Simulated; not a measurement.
# S2O (Disulfur monoxide): BCCD(T)/def2-TZVP

What is the energy change on altering one bond length of S2O (Disulfur monoxide) at BCCD(T)/def2-TZVP? 

The results are computed with an electronic-structure code.

32 further runs of the same task are left out: 32 set aside as unsound or not needed.

**What is known from experiment.**

The species is the bent gas-phase molecule with the atom order S–S–O; all the values are compiled ones from reference works. Its geometry comes from infrared and microwave spectroscopy and is given under several definitions of structure, which treat zero-point vibration differently and so need not coincide. The S–O distance is 1.45621 ± 0.00013 Å as the equilibrium value r_e, 1.4554 ± 0.0003 Å in the mass-dependent structure r_m^ρ, 1.4586 ± 0.0019 Å in the substitution structure r_s and 1.457 ± 0.015 Å in the effective structure r_0 [4]. These span about 0.003 Å, and the gap of 0.0008 Å between r_e and r_m^ρ exceeds their combined uncertainties. For comparison with a computed energy minimum, r_e is the appropriate S–O distance, since the other three are not defined at the minimum. The S–S distance is 1.8840 ± 0.0002 Å (r_m^ρ), 1.8852 ± 0.0022 Å (r_s) and 1.887 ± 0.012 Å (r_0) [4], three values that agree within their uncertainties. Of these, r_m^ρ is designed to approximate the equilibrium distance most closely, but the S–O results show that it can depart from r_e by more than its quoted error. The S–S–O angle depends little on the definition: it is 117.876 ± 0.004° at equilibrium, 117.89 ± 0.01° for r_m^ρ, 117.91 ± 0.17° for r_s and 118.01 ± 0.43° for r_0 [4], while another compilation gives an r_0 angle of 118° [3].

The rotational constants from rotational spectroscopy, in the A-reduction, are A = 41915.44 MHz, B = 5059.1 MHz and C = 4507.16 MHz [6]. A second compilation lists A₀ = 1.398 cm⁻¹, B₀ = 0.169 cm⁻¹ and C₀ = 0.150 cm⁻¹ for the ground vibrational level [3], and the two sets agree after conversion of units, to the digits given. With B and C close together and A much larger, the molecule is a near-prolate asymmetric top. The total electric dipole moment is 1.47 D [5]. The first ionisation energy of the SSO isomer is 10.584 ± 0.005 eV [2]. The enthalpy of formation of the ideal gas from the elements at 0 K is −12.75 ± 0.25 kcal/mol [1]. This enthalpy includes the molecule's zero-point energy, roughly 3 kcal/mol, which has to be added to a static electronic energy, with the corresponding terms for the elements, before the two are compared.

Sources

[1] a printed reference work, on enthalpies of formation of small gas molecules
[2] a printed reference work, on ionisation energies of gas-phase atoms and small molecules
[3] a printed reference work, on rotational constants and geometry of small molecules
[4] a printed reference work, on Structures of small inorganic molecules from spectroscopy
[5] a printed reference work, on electric dipole moments of small molecules
[6] a printed reference work, on rotational and centrifugal distortion constants of asymmetric rotors

This is context; the session makes no direct comparison.

### 1 The structure to begin with

S2O has 3 atoms, charge 0, and is taken as a singlet. As SMILES, `O=S=S`. The shape is that of a PBE0-D4/def2-TZVP optimisation.

Bond lengths: O1–S2 1.453 Å, S2–S3 1.880 Å. Angles: O1–S2–S3 117.8°.

### 2 A single-point energy at BCCD(T)/def2-TZVP

Contents of run.yaml:

```yaml
crystal:
  periodic: [false, false, false]
  atoms:
    - {symbol: O, position_ang: [0.451630, 1.204020, 0.493170]}
    - {symbol: S, position_ang: [0.529120, -0.205510, 0.148940]}
    - {symbol: S, position_ang: [-0.980740, -0.998510, -0.642110]}
basis:
  gaussian:
    orbitals: def2-TZVP
correlation:
  method: bccd_t
  frozen_orbitals: {O: 1, S: 5}
accuracy: high
scf:
  omitted_lower_state_checks: [cluster_reference, increment]
```

Run with:

```console
$ dft run run.yaml --threads 1 --pin off --max-ram 3480MiB --events-out events.jsonl --progress --plain --runs-dir runs
```

Output (excerpt; [...] marks lines left out):

```text
Warning: RAYON_NUM_THREADS=1 ignored (pool sized by the plan → 1); use --threads N
Functional definition: HF
  name "HF"
[...]
1611 factors; integrals over basis functions are off by at most 3.8e-9 eV
[...]
mean field -23672.06010450 eV, -869.9321633417 hartree, gradient 2.3e-8 eV, S^2 0.000000; 1 other end points of the search recorded, 0 dependent functions left out; unrestricted orbitals would lower it
11 core orbitals not correlated: weight in the atoms' cores, before any rotation towards them, 1.000 or more for the frozen orbitals, at most 0.000 for the correlated occupied ones
reference -23672.06010450 eV, -869.9321633417 hartree; 9, 9 occupied and 85, 85 virtual orbitals, 1611 factors
second order -16.03923598 eV of doubles, -0.00000000 eV of singles
cycle   1  -15.53768685 eV  change    5.0e-1 eV  update   1.4e-1
[...]
cycle  28  -16.22786243 eV  change   6.8e-10 eV  update  6.7e-10
perturbative correction -1.05934062 eV, -0.0389300498 hartree
Total energy: -23689.34730755 eV, -870.5674563362 hartree
Checks for a lower state left out: cluster_reference, increment
```

It took 13 s on 1 thread of Arm Neoverse V2, shared host; peak memory 0.71 GiB.

### 3 The distorted shape at the same level

Contents of run.yaml:

```yaml
crystal:
  periodic: [false, false, false]
  atoms:
    - {symbol: O, position_ang: [0.412887, 1.908753, 0.665277]}
    - {symbol: S, position_ang: [0.529120, -0.205510, 0.148940]}
    - {symbol: S, position_ang: [-0.980740, -0.998510, -0.642110]}
basis:
  gaussian: {orbitals: def2-TZVP}
correlation: {method: bccd_t, frozen_orbitals: {O: 1, S: 5}}
accuracy: high
scf: {omitted_lower_state_checks: [cluster_reference, increment]}
```

Run with:

```console
$ dft run run.yaml --threads 1 --pin off --max-ram 3480MiB --events-out events.jsonl --progress --plain --runs-dir runs
```

Output:

```text
Warning: RAYON_NUM_THREADS=1 ignored (pool sized by the plan → 1); use --threads N
[... 15 lines left out ...]
11 core orbitals not correlated: weight in the atoms' cores, before any rotation towards them, 1.000 or more for the frozen orbitals, at most 0.000 for the correlated occupied ones
[... 54 lines left out ...]
Total energy: -23686.03621860 eV, -870.4457760615 hartree
Checks for a lower state left out: cluster_reference, increment
```

It took 24 s on 1 thread of Arm Neoverse V2, shared host; peak memory 0.69 GiB.

### 4 Summary of results

Level: BCCD(T)/def2-TZVP, 11 core orbitals frozen.

| quantity | value |
| --- | --- |
| first shape: total energy | -870.56746 Eh |
| first shape: correlation energy (11 core orbitals frozen) | -635.3 mEh |
| first shape: (T) correction | -38.93 mEh |
| distorted shape: total energy | -870.44578 Eh |
| distorted shape: correlation energy (11 core orbitals frozen) | -683.0 mEh |
| distorted shape: (T) correction | -77.93 mEh |
| energy change with the O1–S2 bond stretched from 1.453 to 2.180 Å | 3.311 eV |

In words: With the O1–S2 bond stretched from 1.453 to 2.180 Å the energy rises by 3.31 eV (76 kcal/mol). The first shape isn't relaxed at this level, so the change isn't measured from a minimum. A restricted reference can't describe the breaking bond well at this length. The restricted solution (first shape) is unstable to spin breaking: an unrestricted one lies lower. The triples (first shape) make up 6.1 % of the correlation energy. The restricted solution (distorted shape) is unstable to spin breaking: an unrestricted one lies lower. The triples (distorted shape) make up 11.4 % of the correlation energy.
